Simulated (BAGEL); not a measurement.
# HF/aug-cc-pVTZ (density fitting with qzvpp-jkfit) run of Cl2 (chlorine)

Aim: the vertical electron affinity of Cl2 (chlorine) at HF/aug-cc-pVTZ (density fitting with qzvpp-jkfit), from 2 runs. 

Program for the calculation: BAGEL 1.2.2.

4 further runs of the same task are left out: 1 that didn't finish, 3 set aside as unsound or not needed. Runs told in other sessions of the task aren't counted.

**What is known from experiment.**

Molecular chlorine, $\mathrm{Cl_2}$: measured properties

Chlorine is a diatomic gas under ordinary conditions. The values below are compiled ones from reference works and describe the gaseous molecule.

Spectroscopy gives an equilibrium bond length of $0.1989\ \mathrm{nm}$ [7]. Another compilation has $1.99\ \text{Å}$ [2], and an old value from band spectra is $1.98\ \text{Å}$ [8]. The harmonic constant of the stretching vibration is listed as $559.7\ \mathrm{cm^{-1}}$ [2]. An older spectroscopic value of $564.9\ \mathrm{cm^{-1}}$ [7] is doubtful, since it lies above the usual harmonic constant of about $560\ \mathrm{cm^{-1}}$, and the observed fundamental is lower still.

The spectroscopic dissociation energy $D_0$ is $2.481\ \mathrm{eV}$ [7]. The bond dissociation energy at $298\ \mathrm{K}$, from thermochemical data, is $58.2\ \mathrm{kcal/mol}$ [5], or about $2.5\ \mathrm{eV}$; the same figure is also tabulated simply as the bond energy [6]. The value at $298\ \mathrm{K}$ is expected to exceed $D_0$ by about $0.04\ \mathrm{eV}$, because it includes the thermal enthalpy of the atoms and the molecule. A static calculation without spin-orbit coupling should give a well deeper than $D_0$ by roughly $0.1\ \mathrm{eV}$, about one third of it from zero-point energy and the rest from the spin-orbit lowering of the two free atoms.

The first ionization energy is given as $11.48 \pm 0.01\ \mathrm{eV}$ [1] and as $11.50\ \mathrm{eV}$ [2]. For the electron affinity there are two older values, $2.44\ \mathrm{eV}$ [13] and $2.5\ \mathrm{eV}$ [12]. Both are close to the accepted adiabatic affinity of about $2.4\ \mathrm{eV}$; the vertical affinity is much smaller, as the bond lengthens considerably in the anion.

The mean polarizability volume is $4.50\ \text{Å}^3$ from molar refraction [11]. Other compiled values are $4.6 \times 10^{-30}\ \mathrm{m^3}$ [10] and an older $46.1 \times 10^{-25}\ \mathrm{cm^3}$ [9], which agree with each other at about $4.6\ \text{Å}^3$.

The molar heat capacity of the gas at constant pressure is $34.13\ \mathrm{J\,K^{-1}\,mol^{-1}}$ at $288.15\ \mathrm{K}$ and $1\ \mathrm{atm}$ [4]. At constant volume it is $6.01\ \mathrm{cal\,K^{-1}\,mol^{-1}}$ at room temperature [3], slightly below the usual value of roughly $6.1$ in the same unit.

Sources

[1] a printed reference work, on ionization potentials of molecular species
[2] a printed reference work, on atomic polarizabilities and spectroscopic constants of diatomic molecules
[3] a printed reference work, on kinetic theory and specific heats of gases
[4] a printed reference work, on heat capacities of gases and energy equipartition
[5] a printed reference work, on bond dissociation energies of gaseous molecules
[6] a printed reference work, on lone pairs, electronegativity and diatomic bond energies
[7] a printed reference work, on molecular spectroscopy data for small molecules
[8] a printed reference work, on interatomic potentials and constants of diatomic molecules
[9] a printed reference work, on high-pressure gas chromatography with supercritical mobile phases
[10] a printed reference work, on induced dipole interactions and molecular polarizabilities
[11] a printed reference work, on dipole moments and polarizabilities of small molecules
[12] a printed reference work, on ionization and excitation processes in gas plasmas
[13] a printed reference work, on molecular dipole moments, polarizabilities and electron affinities

The runs below aren't set against these values.

### 1 The system as given

The species is Cl2 (2 atoms), meant as a singlet with charge 0. SMILES: `ClCl`. The shape is that of a GFN2-xTB optimisation.

Bond lengths: Cl1–Cl2 2.016 Å.

### 2 The energy at HF/aug-cc-pVTZ (density fitting with qzvpp-jkfit)

Input file input.json:

```json
{ "bagel" : [

{
  "title" : "molecule",
  "basis" : "aug-cc-pvtz.json",
  "df_basis" : "qzvpp-jkfit",
  "angstrom" : true,
  "geometry" : [
    { "atom" : "Cl", "xyz" : [       0.859850,      -0.286310,       0.440860 ] },
    { "atom" : "Cl", "xyz" : [      -0.859850,       0.286310,      -0.440860 ] }
  ]
},

{ "title" : "hf", "charge" : 0 },

{ "title" : "print", "file" : "orbitals.molden", "orbitals" : true }

]}
```

The basis set aug-cc-pVTZ is read from a file made from the Basis Set Exchange's data (not shown).

Launch:

```sh
$ BAGEL_NUM_THREADS=1 BAGEL input.json > input.out
```

The log of the run:

```text
* using 1 threads per process

  ===============================================================
  ===============================================================

  *** Geometry ***

  { "atom" : "Cl", "xyz" : [      1.624881,     -0.541047,      0.833105 ] },
  { "atom" : "Cl", "xyz" : [     -1.624881,      0.541047,     -0.833105 ] },

  Number of auxiliary basis functions:      256

  Since a DF basis is specified, we compute 2- and 3-index integrals:
    o Being stored without compression. Storage requirement is 0.020 GB

  Number of basis functions:      100
  Number of electrons      :       34

    * METHOD: MOLECULE                             0.07

  *** RHF ***

  === Nuclear Repulsion ===
    75.8738341152

      * DIIS with orbital gradients will be used.

  === RHF iteration (aug-cc-pvtz.json) ===
      0       -918.98488178          0.00538283           0.02
      1       -918.99806296          0.00163988           0.02
      2       -918.99931483          0.00063772           0.02
      3       -918.99951308          0.00009425           0.02
      4       -918.99951762          0.00001815           0.02
      5       -918.99951787          0.00000348           0.02
      6       -918.99951788          0.00000041           0.02
      7       -918.99951788          0.00000009           0.02
      8       -918.99951788          0.00000001           0.02
      9       -918.99951788          0.00000000           0.02
    * SCF iteration converged.

    * Permanent dipole moment:
           (    0.000000,    -0.000000,     0.000000) a.u.

    * METHOD: HF                                   0.30

    * METHOD: PRINT                                0.02

  ===============================================================
```

It took 0.62 s on 1 thread of Arm Neoverse V2, shared host; peak memory 0.083 GiB.

### 3 The doublet anion

Input file hf.json:

```json
{ "bagel" : [

{
  "title" : "molecule",
  "basis" : "aug-cc-pvtz.json",
  "df_basis" : "qzvpp-jkfit",
  "angstrom" : true,
  "geometry" : [
    { "atom" : "Cl", "xyz" : [       0.859850,      -0.286310,       0.440860 ] },
    { "atom" : "Cl", "xyz" : [      -0.859850,       0.286310,      -0.440860 ] }
  ]
},

{
  "title" : "uhf",
  "charge" : -1,
  "nopen" : 1
},

{
  "title" : "print",
  "file" : "orbitals.molden",
  "orbitals" : true
}

]}
```

The basis set aug-cc-pVTZ is read from a file made from the Basis Set Exchange's data (not shown).

Launch:

```sh
$ BAGEL_NUM_THREADS=1 BAGEL hf.json > hf.out
```

The log of the run:

```text
* using 1 threads per process

  ===============================================================
  ===============================================================

  *** Geometry ***

  { "atom" : "Cl", "xyz" : [      1.624881,     -0.541047,      0.833105 ] },
  { "atom" : "Cl", "xyz" : [     -1.624881,      0.541047,     -0.833105 ] },

  Number of auxiliary basis functions:      256

  Since a DF basis is specified, we compute 2- and 3-index integrals:
    o Being stored without compression. Storage requirement is 0.020 GB

  Number of basis functions:      100
  Number of electrons      :       34

    * METHOD: MOLECULE                             0.08

  *** Open-shell HF ***

  === Nuclear Repulsion ===
    75.8738341152

      * DIIS with orbital gradients will be used.

  === UHF iteration (aug-cc-pvtz.json) ===
      0       -918.95973300          0.01378620           0.05
      1       -919.00391816          0.00780167           0.05
      2       -919.01023059          0.00388810           0.05
      3       -919.01193862          0.00045253           0.05
      4       -919.01205522          0.00014647           0.05
      5       -919.01207357          0.00001604           0.05
      6       -919.01207542          0.00000621           0.05
      7       -919.01207562          0.00000267           0.05
      8       -919.01207565          0.00000043           0.05
      9       -919.01207565          0.00000018           0.05
     10       -919.01207565          0.00000006           0.05
     11       -919.01207565          0.00000002           0.05
     12       -919.01207565          0.00000001           0.05
    * SCF iteration converged.

    * S^2 (UHF) is 0.7651

    * Permanent dipole moment:
           (    0.000000,    -0.000000,     0.000000) a.u.

    * METHOD: UHF                                  0.78

    * METHOD: PRINT                                0.02

  ===============================================================
```

Run time: 1.1 s. Hardware: 1 thread of Arm Neoverse V2, shared host; peak memory 0.14 GiB.

### 4 Outcome

At HF/aug-cc-pVTZ (density fitting with qzvpp-jkfit):

| quantity | value |
| --- | --- |
| singlet Cl2: total energy | -918.99952 Eh |
| singlet Cl2: dipole moment | 0.00 D |
| singlet Cl2: HOMO energy | -12.17 eV |
| singlet Cl2: LUMO energy | 0.49 eV |
| singlet Cl2: HOMO–LUMO gap | 12.66 eV |
| doublet anion: total energy | -919.01208 Eh |
| doublet anion: ⟨S²⟩ | 0.765 |
| vertical electron affinity (to the doublet anion) | 0.342 eV |

In words: At fixed nuclei the extra electron is bound by 0.34 eV (33.0 kJ/mol).
